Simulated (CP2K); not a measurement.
**GeCl2 (SMILES [Cl][Ge][Cl]) at PM6**

Aim: the energy difference between two shapes of GeCl2 at PM6, from 2 runs. 

The results are computed with CP2K 2026.2.

**Experimental background.**

The values below come from reference works and concern the single bent molecule, in the gas except where a matrix is named.

Gas electron diffraction gives a Ge–Cl bond length of 2.183 Å and a Cl–Ge–Cl angle of 100.3° [2]. Both are thermal averages. Vibrational averaging makes the diffraction distance longer than the equilibrium distance r_e, by roughly 0.01 Å here, so it does not allow a direct test of r_e at the level of thousandths of an ångström.

For the ¹A₁ ground state in the gas, the symmetric stretch ν₁ is 391 cm⁻¹ and the bend ν₂ is 159 cm⁻¹ [3]. Raman spectra of the molecule isolated in solid N₂ at 5 K give ν₁ = 390 cm⁻¹ and ν₃ = 362 cm⁻¹ [4]. The ν₃ value thus belongs to a molecule perturbed by its host and is a looser guide to the free one.

The origin T₀₀ of the transition from ¹A₁ to the triplet ³B₁ lies at 22315.0 cm⁻¹ [3]. It connects vibrational ground levels, so its counterpart is an adiabatic singlet–triplet separation with zero-point energies included, not a vertical excitation.

The enthalpy of formation of the gas from the elements at 298 K is −171 ± 5 kJ/mol [1], which allows a check on energies only to within that margin.

Sources

[1] a printed reference work, on enthalpies of formation of free radicals
[2] a printed reference work, on gas-phase molecular structures, bond lengths and angles
[3] a printed reference work, on spectroscopy of triatomic heavy carbene analogs
[4] a printed reference work, on Raman vibrational frequencies of matrix-isolated small molecules

The runs below aren't set against these values.

## (1) Starting point

GeCl2: 3 atoms, total charge 0, spin state singlet. SMILES: `[Cl][Ge][Cl]`. Geometry: a GFN2-xTB relaxation, a rough one for these elements and not checked as a minimum.

Bond lengths: Ge1–Cl2 2.162 Å, Ge1–Cl3 2.162 Å. Angles: Cl2–Ge1–Cl3 99.5°.

## (2) Energy and forces at PM6

gas.inp reads:

```
&FORCE_EVAL
  METHOD QS
  &DFT
    CHARGE 0
    MULTIPLICITY 1
    # Quickstep
    &QS
      METHOD PM6
      EPS_DEFAULT 1.0E-10
      &SE
        &COULOMB
          CUTOFF [angstrom] 50
          RC_RANGE [angstrom] 0
        &END COULOMB
        &EXCHANGE
          CUTOFF [angstrom] 50
          RC_RANGE [angstrom] 0
        &END EXCHANGE
      &END SE
    &END QS
    &POISSON
      PERIODIC NONE
      POISSON_SOLVER ANALYTIC
    &END POISSON
    &SCF
      SCF_GUESS ATOMIC
      EPS_SCF 1.0E-06
      MAX_SCF 80
      &DIAGONALIZATION
        ALGORITHM STANDARD
      &END DIAGONALIZATION
      &MIXING
        METHOD DIRECT_P_MIXING
        ALPHA 0.4
      &END MIXING
    &END SCF
    &PRINT
      &MOMENTS
        PERIODIC F
        REFERENCE COM
        MAX_MOMENT 1
      &END MOMENTS
      &MO ON
        ENERGIES T
        OCCUPATION_NUMBERS T
        NDIGITS 6
        &EACH
          QS_SCF 0
        &END EACH
        ADD_LAST NUMERIC
      &END MO
      &HIRSHFELD OFF
      &END HIRSHFELD
    &END PRINT
  &END DFT
  &SUBSYS
    &CELL
      ABC [angstrom] 19.3 16 17.4
      PERIODIC NONE
    &END CELL
    &COORD
      Ge     0.004890    -0.007110    -0.931180
      Cl     1.647840    -0.018820     0.474730
      Cl    -1.652730     0.025930     0.456450
    &END COORD
    &TOPOLOGY
      &CENTER_COORDINATES
      &END CENTER_COORDINATES
    &END TOPOLOGY
  &END SUBSYS
  &PRINT
    &FORCES ON
    &END FORCES
  &END PRINT
&END FORCE_EVAL

&GLOBAL
  PROJECT gas
  RUN_TYPE ENERGY_FORCE
  PRINT_LEVEL MEDIUM
&END GLOBAL
```

Run with:

```bash
$ OMP_NUM_THREADS=1 cp2k.psmp -i gas.inp > gas.out 2>&1
```

The program printed:

```text
CP2K| version string:                                       CP2K version 2026.2
[...]
 GLOBAL| Method name                                                        CP2K
[...]
 GLOBAL| Run type                                                   ENERGY_FORCE
[...]
                             - Atoms:                                          3
[...]
                             - Spherical basis functions:                     22
[...]
 Number of electrons:                                                         18
[...]
     1 P_Mix/Diag. 0.40E+00    0.0     0.86582140       -20.2819981224 -2.03E+01
[...]
    16 DIIS/Diag.  0.54E-07    0.0     0.00000014       -21.7160695618 -1.05E-11
  *** SCF run converged in    16 steps ***
  Core-core repulsion energy [eV]:                            505.21311490578665
  Core Hamiltonian energy [eV]:                              -940.77248914543793
  Two-electron integral energy [eV]:                         -310.72986092627605
  Electronic energy [eV]:                                   -1096.13741960857601
  Total energy [eV]:                                         -590.92430470278930
  Atomic reference energy [eV]:                               588.88668858652443
  Heat of formation [kcal/mol]:                               -46.98854763506729
[...]
 SE_DIPOLE| Moment [Debye]         -0.01091567       0.01970560       2.58553738
 SE_DIPOLE| Derivative [a.u.]       0.00000000       0.00000000       0.00000000
 ENERGY| Total FORCE_EVAL ( QS ) energy [hartree]            -21.716069561835720
 FORCES| Atomic forces [hartree/bohr]
 FORCES|   Atom     x               y               z               |f|
 FORCES|      1  9.44896712E-05 -4.17378333E-05 -5.34802663E-03   5.34902414E-03
 FORCES|      2  3.82182651E-03 -3.18015396E-05  2.66733996E-03   4.66069433E-03
 FORCES|      3 -3.91631618E-03  7.35393729E-05  2.68068667E-03   4.74647464E-03
 FORCES| Sum     5.55111512E-17  5.20417043E-18  5.55111512E-17
 FORCES| Total atomic force                                       7.86769293E-17
[...]
```

It took 0.4 s on 1 thread of Arm Neoverse N1, shared host; peak memory 0.14 GiB.

## (3) The distorted shape at the same level

job.inp reads:

```
&GLOBAL
    PROJECT job
    RUN_TYPE ENERGY_FORCE
    PRINT_LEVEL MEDIUM
&END GLOBAL
&FORCE_EVAL
    METHOD QS
    &DFT
        CHARGE 0
        MULTIPLICITY 1
        # Quickstep
        &QS
            METHOD PM6
            EPS_DEFAULT 1.0E-10
            &SE
                &COULOMB
                    CUTOFF [angstrom] 50
                    RC_RANGE [angstrom] 0
                &END COULOMB
                &EXCHANGE
                    CUTOFF [angstrom] 50
                    RC_RANGE [angstrom] 0
                &END EXCHANGE
            &END SE
        &END QS
        # isolated system
        &POISSON
            PERIODIC NONE
            POISSON_SOLVER ANALYTIC
        &END POISSON
        # self-consistent field
        &SCF
            SCF_GUESS ATOMIC
            EPS_SCF 1.0E-06
            MAX_SCF 80
            &DIAGONALIZATION
                ALGORITHM STANDARD
            &END DIAGONALIZATION
            &MIXING
                METHOD DIRECT_P_MIXING
                ALPHA 0.4
            &END MIXING
        &END SCF
        # extra output
        &PRINT
            &MOMENTS
                PERIODIC F
                REFERENCE COM
                MAX_MOMENT 1
            &END MOMENTS
            &MO ON
                ENERGIES T
                OCCUPATION_NUMBERS T
                NDIGITS 6
                &EACH
                    QS_SCF 0
                &END EACH
                ADD_LAST NUMERIC
            &END MO
            &HIRSHFELD OFF
            &END HIRSHFELD
        &END PRINT
    &END DFT
    # atoms, cell and kinds
    &SUBSYS
        # box in angstrom
        &CELL
            ABC [angstrom] 19.3 16.1 17.3
            PERIODIC NONE
        &END CELL
        &COORD
            Ge     0.009096    -0.042636    -0.898976
            Cl     1.725518    -0.036545     0.435227
            Cl    -1.621666     0.021441     0.412110
        &END COORD
        &TOPOLOGY
            &CENTER_COORDINATES
            &END CENTER_COORDINATES
        &END TOPOLOGY
    &END SUBSYS
    # extra output
    &PRINT
        &FORCES ON
        &END FORCES
    &END PRINT
&END FORCE_EVAL
```

Run with:

```bash
$ OMP_NUM_THREADS=1 cp2k.psmp job.inp > job.out
```

The program printed:

```text
CP2K| version string:                                       CP2K version 2026.2
[...]
 GLOBAL| Method name                                                        CP2K
[...]
 GLOBAL| Run type                                                   ENERGY_FORCE
[...]
                             - Atoms:                                          3
[...]
                             - Spherical basis functions:                     22
[...]
 Number of electrons:                                                         18
[...]
     1 P_Mix/Diag. 0.40E+00    0.0     0.84771722       -20.2671736106 -2.03E+01
[...]
    15 DIIS/Diag.  0.39E-06    0.0     0.00000047       -21.7143260945 -5.72E-12
  *** SCF run converged in    15 steps ***
  Core-core repulsion energy [eV]:                            505.85297189347392
  Core Hamiltonian energy [eV]:                              -940.29069231027665
  Two-electron integral energy [eV]:                         -312.87828425304741
  Electronic energy [eV]:                                   -1096.72983443680050
  Total energy [eV]:                                         -590.87686254332641
  Atomic reference energy [eV]:                               588.88668858652443
  Heat of formation [kcal/mol]:                               -45.89450536084393
[...]
 SE_DIPOLE| Moment [Debye]          0.63761629       0.04479646       2.06556548
 SE_DIPOLE| Derivative [a.u.]       0.00000000       0.00000000       0.00000000
 ENERGY| Total FORCE_EVAL ( QS ) energy [hartree]            -21.714326094480633
 FORCES| Atomic forces [hartree/bohr]
 FORCES|   Atom     x               y               z               |f|
 FORCES|      1  1.51257952E-02 -7.45910242E-04 -1.77554747E-02   2.33367295E-02
 FORCES|      2  1.46395021E-03  4.84879556E-05  2.73590747E-03   3.10333546E-03
 FORCES|      3 -1.65897454E-02  6.97422286E-04  1.50195673E-02   2.23895836E-02
 FORCES| Sum     0.00000000E+00  3.46944695E-18  1.11022302E-16
 FORCES| Total atomic force                                       1.11076499E-16
[...]
```

Run time: 0.4 s. Hardware: 1 thread of Arm Neoverse N1, shared host; peak memory 0.14 GiB.

## (4) Results

At PM6:

| quantity | value |
| --- | --- |
| first shape: total energy | -21.71607 Eh |
| first shape: dipole moment | 2.59 D |
| first shape: HOMO energy | -9.81 eV |
| first shape: heat of formation | -47.0 kcal/mol |
| first shape: largest force on an atom | 0.275 eV/Å |
| distorted shape: total energy | -21.71433 Eh |
| distorted shape: dipole moment | 2.16 D |
| distorted shape: HOMO energy | -9.64 eV |
| distorted shape: heat of formation at this unrelaxed shape | -45.9 kcal/mol |
| distorted shape: largest force on an atom | 1.200 eV/Å |
| energy change with the atoms displaced | 0.047 eV |

In words: With the atoms displaced the energy rises by 0.05 eV (4.6 kJ/mol). The first shape isn't relaxed at this level, so the change isn't measured from a minimum. The largest force (first shape) is 0.28 eV/Å: the shape isn't a stationary point for this species at this level.
